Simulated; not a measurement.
**SOF₂: vertical ionisation energy**

Aim: the vertical ionisation energy of SOF₂, as cation minus neutral at the neutral's geometry, on several levels, and how well −ε(HOMO) stands in for it.

Method: unrestricted cation, the program's frozen cores in correlated methods; program: unnamed code, Gaussian basis.

Levels to be run: UKS PBE-D4/def2-TZVPP; UKS r2SCAN-D4/def2-TZVPP; UKS PBE0-D4/def2-TZVPP; UKS B3LYP-D4/def2-TZVPP; UKS wB97X-V/def2-TZVPP; UKS wB97M-V/def2-TZVPP; UKS B2PLYP/def2-TZVPP; UHF-CCSD(T)/def2-TZVPP; UHF-MP2/def2-QZVPP; extrapolation to the limit; then −ε(HOMO) from the neutral's earlier runs with LDA (SPW92), PBE-D4, revPBE-D4, BLYP-D4, r2SCAN-D4, B97M-V, PBE0-D4, B3LYP-D4, r2SCANh-D4, r2SCAN0-D4, HSE06-D4, BHLYP-D4, CAM-B3LYP-D4, LC-ωPBE, ωB97X-V, ωB97M-V.

## 1. Structure used throughout

All runs share one geometry, relaxed beforehand with PBE0-D4 in a triple-zeta def2 set.

4 atoms, charge 0, spin multiplicity 1.

Atoms are counted from 1 here; the program's logs count them from 0.

Bond lengths: O1–S2 1.419 Å, S2–F3 1.588 Å, S2–F4 1.588 Å. Angles: O1–S2–F3 106.5°, O1–S2–F4 106.5°, F3–S2–F4 93.0°.

## 2. Cation, UKS PBE-D4/def2-TZVPP

Input file in.yaml:

```yaml
crystal:
  periodic: [false, false, false]
  atoms:
    - {symbol: O, position_ang: [0.932398, 0.066621, -1.017848]}
    - {symbol: S, position_ang: [-0.151269, -0.426192, -0.245659]}
    - {symbol: F, position_ang: [-1.124430, 0.804198, 0.000357]}
    - {symbol: F, position_ang: [0.343312, -0.444627, 1.263140]}
basis:
  gaussian: {orbitals: def2-TZVPP}
total_charge: 1
magnetization: {spin_polarized: true, initial_magnetization: 1}
hamiltonian: {xc: pbe, dispersion: d4}
```

The runs that follow: Cation, UKS r2SCAN-D4/def2-TZVPP; Cation, UKS PBE0-D4/def2-TZVPP; Cation, UKS B3LYP-D4/def2-TZVPP; Cation, UKS wB97X-V/def2-TZVPP; Cation, UKS wB97M-V/def2-TZVPP; Cation, UKS B2PLYP (frozen core)/def2-TZVPP; Cation, UHF-CCSD(T)/def2-TZVPP; Cation, UHF-MP2/def2-QZVPP.

**Question.** What will the summary of the whole plan be? Wanted: ionisation energy, CCSD(T)/CBS; nearest functional by difference; nearest −ε(HOMO); −ε(HOMO) of PBE; T1 of the cation.

As calculated:

| quantity | value |
| --- | --- |
| ionisation energy, CCSD(T)/CBS | 12.75 eV |
| nearest functional by difference | B2PLYP (-0.21 eV) |
| nearest −ε(HOMO) | LC-ωPBE (-0.30 eV) |
| −ε(HOMO) of PBE | 8.08 eV |
| T1 of the cation | 0.041 |

By cation minus neutral, the functionals miss by 0.61 eV at most. −ε(HOMO) of PBE misses by 4.7 eV, since self-interaction lifts the level. Among orbital estimates LC-ωPBE comes nearest. Hartree-Fock falls 1.29 eV short, as the neutral has more correlation energy than the cation. The cation's T1 (from the report) is 0.041, near the customary mark of 0.045 for open shells, so the coupled-cluster value is less safe.

**Sources of the measured values.**

Rotational spectroscopy of the gas gives, in the A-reduction, $A = 8614.8$ MHz, $B = 8356.95$ MHz and $C = 4952.94$ MHz, as compiled in a reference work [4]. These constants include vibrational averaging, which usually leaves them a few tenths of a percent below those of the static equilibrium structure. That difference far exceeds the last digits quoted, so a calculation without vibrational corrections should not be judged by them.

The molecule is pyramidal, with sulfur at the apex. Compiled bond lengths are $141.2$ pm for S–O [1] and $1.585 \pm 0.005$ Å for S–F [2]. The F–S–O angle is $106.8^\circ$ [1] and the F–S–F angle $92.8 \pm 1^\circ$ [2]. A rigid molecule built from these four values, with the most abundant isotopes, reproduces the three rotational constants to roughly $0.1\,\%$. This shows that the figures are mutually consistent, but not that they are independent.

The total dipole moment is $1.63$ D, also a compiled value [3]. By symmetry it lies in the mirror plane that contains the S–O bond.

The F 1s binding energy depends most on an outside calibration. Gas-phase photoelectron spectroscopy with Mg K$\alpha$ radiation puts it at $693.6$ eV, on a scale where F 1s of CHF$_3$ lies at $694.4$ eV [5]. Any revision of that reference moves the value equally. A Hartree–Fock orbital energy omits the relaxation around the core hole and so overestimates the binding energy.

Sources

[1] a printed reference work, on bond angles and electron pair repulsion in molecules
[2] a printed reference work, on bond lengths and angles of inorganic molecules
[3] a printed reference work, on dielectric and dipole properties of inorganic substances
[4] a printed reference work, on rotational and centrifugal distortion constants of asymmetric rotors
[5] a printed reference work, on fluorine core-level binding energies from photoelectron spectroscopy

Cost: 27 of the runs behind this (inputs of 4 atoms) needed 0.5 to 22 s of wall time each (median 1.9 s), on 2 threads (processor not recorded). For example: BLYP-D4/def2-TZVPP single point, 0.65 s; BHLYP-D4/def2-TZVPP single point, 1 s; r2SCAN-D4/def2-TZVPP single point, 1.7 s; PBE0-D4/def2-TZVPP, 2.3 s; CCSD(T)/def2-TZVPP single point, 5.5 s; CCSD(T)/def2-TZVPP, 22 s. The times give a sense of scale, and aren't a controlled comparison. The program was a development build.
